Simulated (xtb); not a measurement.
# Si2 (disilicon) at GFN2-xTB

Aim: the vertical electron affinity of Si2 (disilicon) at GFN2-xTB, from 2 runs. 

Program for the calculation: xtb 6.7.1.

6 further runs of the same task are left out: 6 set aside as unsound or not needed.

**What is known from experiment.**

Disilicon, Si₂: bond, vibration and ionisation of the free molecule

Si₂ has a triplet ground state, X ³Σg⁻, in which a filled σ orbital and two unpaired electrons in the bonding π orbitals together make up roughly a double bond. Reference works put its equilibrium length at 2.24 Å [2], 2.245 Å [3] and 2.25 Å [4], which agree within rounding. The harmonic frequency ωe of the same state is compiled as 510.9 cm⁻¹ [2] and 511.0 cm⁻¹ [4], from spectroscopic data.

The strength of the bond is less settled: the compiled dissociation energies are 314 kJ/mol [5] and 78.1 kcal/mol [6], the second being higher by about 13 kJ/mol. It also lies above the usual value of about 310 kJ/mol, to which the first is close. A dissociation energy taken at zero kelvin, from the lowest vibrational level to ground-state atoms, is smaller than the well depth from a calculation without spin-orbit coupling by about 7 kJ/mol, of which zero-point motion makes up about 3 and the spin-orbit lowering of the two atoms about 4.

Removing one electron from the dimer takes 7.92 eV, a compiled first ionisation potential [1].

Two excited states are represented by compiled frequencies from electronic absorption of matrix-isolated molecules. The D ³Πu state has ωe = 530 cm⁻¹, for silicon vapour trapped in neon or argon [7], slightly above the ground-state frequency. The H ³Σu⁻ state has only 260 cm⁻¹, at 14 K in a matrix where silane had been photolysed [7], which points to a much softer bond.

Sources

[1] a printed reference work, on ionic radii, ionisation potentials and electron affinities
[2] a printed reference work, on molecular orbitals and spectroscopic parameters of dimers
[3] a printed reference work, on spectroscopic constants of diatomic molecules
[4] a printed reference work, on spectroscopic constants of diatomic molecules
[5] a printed reference work, on melting points, boiling points and bond dissociation energies
[6] a printed reference work, on polar covalent bond energies of small molecules
[7] a printed reference work, on spectra of matrix-isolated diatomic molecules

The runs below aren't set against these values.

**1. The system as given**

Si2: 2 atoms, total charge 0, spin state triplet. As SMILES, `[Si]=[Si]`. The shape is that of a GFN2-xTB optimisation.

Bond lengths: Si1–Si2 2.174 Å.

**2. Energy and gradient at GFN2-xTB**

mol.coord

```
$coord
      0.000000000000      0.000000000000      0.000000000000  si
      0.000000000000      0.000000000000      4.108661437423  si
$end
```

Command:

```
$ xtb mol.coord --gfn 2 --grad --chrg 0 -u 2 > out.txt 2> xtb.err
```

Standard output:

```text
* xtb version 6.7.1
[...]
          :  # basis functions                  20          :
[...]
          :  # electrons                         8          :
[...]
          :  Hamiltonian                  GFN2-xTB          :
[...]
          :  net charge                          0          :
          :  unpaired electrons                  2          :
[...]
   *** convergence criteria satisfied after 16 iterations ***
[...]
         ::                     SUMMARY                     ::
         :::::::::::::::::::::::::::::::::::::::::::::::::::::
         :: total energy              -3.295099353661 Eh    ::
         :: gradient norm              0.000074682118 Eh/a0 ::
         :: HOMO-LUMO gap              1.572804272764 eV    ::
         ::.................................................::
         :: SCC energy                -3.314870487284 Eh    ::
         :: -> isotropic ES            0.000190333448 Eh    ::
         :: -> anisotropic ES          0.000056597876 Eh    ::
         :: -> anisotropic XC         -0.037252621246 Eh    ::
         :: -> dispersion             -0.001136787201 Eh    ::
         :: repulsion energy           0.019771133622 Eh    ::
         :: add. restraining           0.000000000000 Eh    ::
         :: total charge              -0.000000000010 e     ::
         :::::::::::::::::::::::::::::::::::::::::::::::::::::
[...]
         5        1.0000           -0.2132903              -5.8039 (HOMO)
         6                         -0.1554908              -4.2311 (LUMO)
[...]
     #   Z          covCN         q      C6AA      α(0)
     1  14 si       0.970    -0.000   246.520    34.114
     2  14 si       0.970     0.000   246.520    34.114
[...]
     #   Z sym  total        # sym  WBO       # sym  WBO       # sym  WBO
 ---------------------------------------------------------------------------
     1  14 si   2.525 --     2 si   2.525
     2  14 si   2.525 --     1 si   2.525
 ---------------------------------------------------------------------------
[...]
molecular dipole:
                 x           y           z       tot (Debye)
 q only:        0.000       0.000       0.000
   full:        0.000      -0.000       0.000       0.000
molecular quadrupole (traceless):
[...]
          | TOTAL ENERGY               -3.295099353661 Eh   |
          | GRADIENT NORM               0.000074682118 Eh/α |
          | HOMO-LUMO GAP               1.572804272764 eV   |
           -------------------------------------------------
[...]
```

Standard error:

```text
normal termination of xtb
```

It took 0.086 s on 1 thread of AMD EPYC 7R43 (Zen 3), shared host.

**3. The doublet anion**

in.coord

```
$coord angs
     0.0000000     0.0000000     0.0000000  Si
     0.0000000     0.0000000     2.1742100  Si
$end
```

Command:

```
$ xtb --grad --gfn2 --chrg -1 --uhf 1 --parallel 1 -- in.coord | tee run.log
```

Standard output:

```text
* xtb version 6.7.1
[...]
          :  # basis functions                  20          :
[...]
          :  # electrons                         9          :
[...]
          :  Hamiltonian                  GFN2-xTB          :
[...]
          :  net charge                         -1          :
          :  unpaired electrons                  1          :
[...]
   *** convergence criteria satisfied after 14 iterations ***
[...]
         ::                     SUMMARY                     ::
         :::::::::::::::::::::::::::::::::::::::::::::::::::::
         :: total energy              -3.384904870726 Eh    ::
         :: gradient norm              0.071606915448 Eh/a0 ::
         :: HOMO-LUMO gap              1.660040886597 eV    ::
         ::.................................................::
         :: SCC energy                -3.404676004349 Eh    ::
         :: -> isotropic ES            0.158889780881 Eh    ::
         :: -> anisotropic ES          0.008941259403 Eh    ::
         :: -> anisotropic XC         -0.038263180836 Eh    ::
         :: -> dispersion             -0.001300855271 Eh    ::
         :: repulsion energy           0.019771133623 Eh    ::
         :: add. restraining           0.000000000000 Eh    ::
         :: total charge              -0.999999999548 e     ::
         :::::::::::::::::::::::::::::::::::::::::::::::::::::
[...]
         5        1.5000            0.0175783               0.4783 (HOMO)
         6                          0.0785837               2.1384 (LUMO)
[...]
     #   Z          covCN         q      C6AA      α(0)
     1  14 Si       0.970    -0.500   282.100    36.493
     2  14 Si       0.970    -0.500   282.100    36.493
[...]
     #   Z sym  total        # sym  WBO       # sym  WBO       # sym  WBO
 ---------------------------------------------------------------------------
     1  14 Si   2.687 --     2 Si   2.687
     2  14 Si   2.687 --     1 Si   2.687
 ---------------------------------------------------------------------------
[...]
molecular dipole:
                 x           y           z       tot (Debye)
 q only:        0.000       0.000      -2.054
   full:       -0.000       0.000      -2.054       5.222
molecular quadrupole (traceless):
[...]
          | TOTAL ENERGY               -3.384904870726 Eh   |
          | GRADIENT NORM               0.071606915448 Eh/α |
          | HOMO-LUMO GAP               1.660040886597 eV   |
           -------------------------------------------------
[...]
```

Standard error:

```text
normal termination of xtb
```

Wall time 0.074 s (1 thread of AMD EPYC 7R43 (Zen 3), shared host).

**4. What came out**

At GFN2-xTB:

```
                                         quantity         value
                        triplet Si2: total energy   -3.29510 Eh
                       triplet Si2: dipole moment        0.00 D
         triplet Si2: HOMO energy (partly filled)      -5.80 eV
                         triplet Si2: LUMO energy      -4.23 eV
                   triplet Si2: dispersion energy  -2.98 kJ/mol
            triplet Si2: largest force on an atom    0.003 eV/Å
      triplet Si2: mean polarisability (D4 model)    68.2 bohr³
                      doublet anion: total energy   -3.38490 Eh
       doublet anion: HOMO energy (partly filled)       0.48 eV
                       doublet anion: LUMO energy       2.14 eV
                 doublet anion: dispersion energy  -3.42 kJ/mol
          doublet anion: largest force on an atom    2.604 eV/Å
    doublet anion: mean polarisability (D4 model)    73.0 bohr³
vertical electron affinity (to the doublet anion)      2.444 eV
```

What this shows: At fixed nuclei the extra electron is bound by 2.44 eV (236 kJ/mol). A minimal valence basis can't be trusted even for the sign of an electron affinity. 
